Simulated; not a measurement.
# CsCl (SMILES [Cl][Cs]): B2PLYP/def2-TZVPP (core potential)

What is the vertical singlet–triplet gap of CsCl at B2PLYP/def2-TZVPP (core potential)? 

The calculation is run with an electronic-structure code.

6 further runs of the same task are left out: 4 that didn't finish, 2 set aside as unsound or not needed.

**Experimental background.**

The equilibrium Cs–Cl distance is 2.9063 Å by microwave spectroscopy, a compiled value [2]; another compilation gives 2.91 Å [1], which is the same length to fewer decimals. Two compiled bond energies refer to the diatomic molecule: 435 kJ/mol [4], an older figure that later values slightly exceed, and 105 kcal/mol [5], which is about 4 kJ/mol higher. Separation into the ions Cs⁺ and Cl⁻ takes 4.870 eV, a compiled experimental De [3]. This is a different quantity from the energy needed to form neutral atoms, and it is larger by about 0.3 eV, because ionizing caesium costs more than chlorine returns on taking up the electron. The equilibrium distance and De both refer to the potential minimum and can be set directly beside a static calculation, whereas a dissociation energy counted from the vibrational ground state is smaller by the zero-point energy, roughly 0.01 eV.

The compiled electric dipole moments are 10.36 D [1], 10.42 D [7] and 10.5 D [6]. The last is an old value, slightly above the modern one of about 10.4 D. For the quadrupole coupling of the ³⁵Cl nucleus, a magnitude of 3 MHz is compiled [8]; this is a rough, old figure, and later measurements give a smaller coupling, so it indicates only that the coupling is weak and is no test of a calculated field gradient.

Sources

[1] a printed reference work, on dipole moments and bond data of small molecules
[2] a printed reference work, on bond lengths and angles of gas-phase inorganic molecules
[3] a printed reference work, on ionic bond model for alkali halide molecules
[4] a printed reference work, on melting points, boiling points and bond dissociation energies
[5] a printed reference work, on polar covalence and bond energies of gaseous halides
[6] a printed reference work, on ionic character and dipole moments of diatomics
[7] a printed reference work, on bond lengths and dipole moments of small molecules
[8] a printed reference work, on nuclear quadrupole coupling in diatomic halides

The runs below aren't set against these values.

### Step 1. The molecule

The species is CsCl (2 atoms), meant as a singlet with charge 0. SMILES: `[Cl][Cs]`. Geometry: the measured bond length.

Bond lengths: Cl1–Cs2 2.906 Å.

### Step 2. A single-point energy at B2PLYP/def2-TZVPP (core potential)

molecule.yaml reads:

```yaml
crystal:
  periodic: [false, false, false]
  atoms:
    - {symbol: Cl, position_ang: [0.000000, 0.000000, 0.000000]}
    - {symbol: Cs, position_ang: [0.000000, 0.000000, 2.906272]}
basis:
  gaussian:
    orbitals: def2-TZVPP
hamiltonian:
  xc: {name: B2PLYP}
correlation:
  frozen_orbitals: {Cl: 5, Cs: 0}
accuracy: high
output: {orbitals: {seedname: orbitals}}
```

The run is started by

```
$ dft run molecule.yaml --threads 1 --pin off --max-ram 3480MiB --events-out events.jsonl --progress --plain --runs-dir runs
```

The program printed:

```text
Warning: RAYON_NUM_THREADS=1 ignored (pool sized by the plan → 1); use --threads N
Functional definition: B2PLYP
  name "B2PLYP"
  parameter a = 0.53
  parameter c = 0.27
  exchange = (1 - a)*b88_x + a*exact_x
  correlation = (1 - c)*lyp_c + c*(mp2_os + mp2_ss)
1000 factors; integrals over basis functions are off by at most 3.8e-9 eV
mean field evaluation 1: about -13063.7317 eV, gradient 2.2e1 eV
mean field evaluation 2: about -13063.7374 eV, gradient 2.2e1 eV
mean field evaluation 4: about -13065.3091 eV, gradient 8.1e-1 eV
mean field evaluation 8: about -13065.3087 eV, gradient 9.1e-3 eV
mean field evaluation 16: about -13065.3087 eV, gradient 1.4e-6 eV
mean field -13065.30873997 eV, -480.1412402097 hartree, gradient 4.3e-8 eV, S^2 0.000000; 0 other end points of the search recorded, 0 dependent functions left out
5 core orbitals not correlated: weight in the atoms' cores, before any rotation towards them, 1.000 or more for the frozen orbitals, at most 0.000 for the correlated occupied ones
reference -13065.30876160 eV, -480.1412410043 hartree; 8, 8 occupied and 65, 65 virtual orbitals, 1000 factors
second order -11.04340749 eV of doubles, -0.00000000 eV of singles
Total energy: -13068.29048162 eV, -480.2508171940 hartree
```

Wall time 6.3 s (1 thread of Arm Neoverse V1, shared host); peak memory 0.19 GiB.

### Step 3. The triplet at the same level

in.yaml reads:

```yaml
crystal:
  periodic: [false, false, false]
  atoms:
    - {symbol: Cl, position_ang: [0.000000, 0.000000, 0.000000]}
    - {symbol: Cs, position_ang: [0.000000, 0.000000, 2.906272]}
basis:
  gaussian: {orbitals: def2-TZVPP}
magnetization: {spin_polarized: true, initial_magnetization: 2}
hamiltonian: {xc: {name: B2PLYP}}
correlation: {frozen_orbitals: {Cl: 5, Cs: 0}}
accuracy: high
output: {orbitals: {seedname: orbitals}}
```

The run is started by

```
$ dft run in.yaml --threads 1 --pin off --max-ram 3480MiB --events-out events.jsonl --progress --plain --runs-dir runs
```

The program printed, cut to the lines that bear on the results:

```text
Warning: RAYON_NUM_THREADS=1 ignored (pool sized by the plan → 1); use --threads N
Functional definition: B2PLYP
  name "B2PLYP"
[...]
1000 factors; integrals over basis functions are off by at most 3.8e-9 eV
[...]
mean field -13060.78860568 eV, -479.9751283384 hartree, gradient 8.9e-9 eV, S^2 2.005636; 6 other end points of the search recorded, 0 dependent functions left out
5 core orbitals not correlated: weight in the atoms' cores, before any rotation towards them, 1.000 or more for the frozen orbitals, at most 0.000 for the correlated occupied ones
reference -13060.78862412 eV, -479.9751290158 hartree; 9, 7 occupied and 64, 66 virtual orbitals, 1000 factors
second order -10.14140669 eV of doubles, -0.00000000 eV of singles
Total energy: -13063.52680392 eV, -480.0757552677 hartree
```

Run time: 31 s. Hardware: 1 thread of Arm Neoverse V1, shared host; peak memory 0.31 GiB.

### Step 4. What came out

At B2PLYP/def2-TZVPP (core potential), 5 core orbitals frozen:

```
                                                         quantity          value
                                            singlet: total energy  -480.25082 Eh
                       singlet: HOMO energy (SCF part's orbitals)       -7.08 eV
                       singlet: LUMO energy (SCF part's orbitals)       -0.75 eV
                     singlet: HOMO–LUMO gap (SCF part's orbitals)        6.33 eV
                                            triplet: total energy  -480.07576 Eh
triplet: HOMO energy (SCF part's orbitals) (highest over α and β)       -2.81 eV
                                                    triplet: ⟨S²⟩          2.006
                 vertical energy of the triplet above the singlet       4.764 eV
```

What this shows: At this shape the triplet lies 4.76 eV (460 kJ/mol) above the singlet.
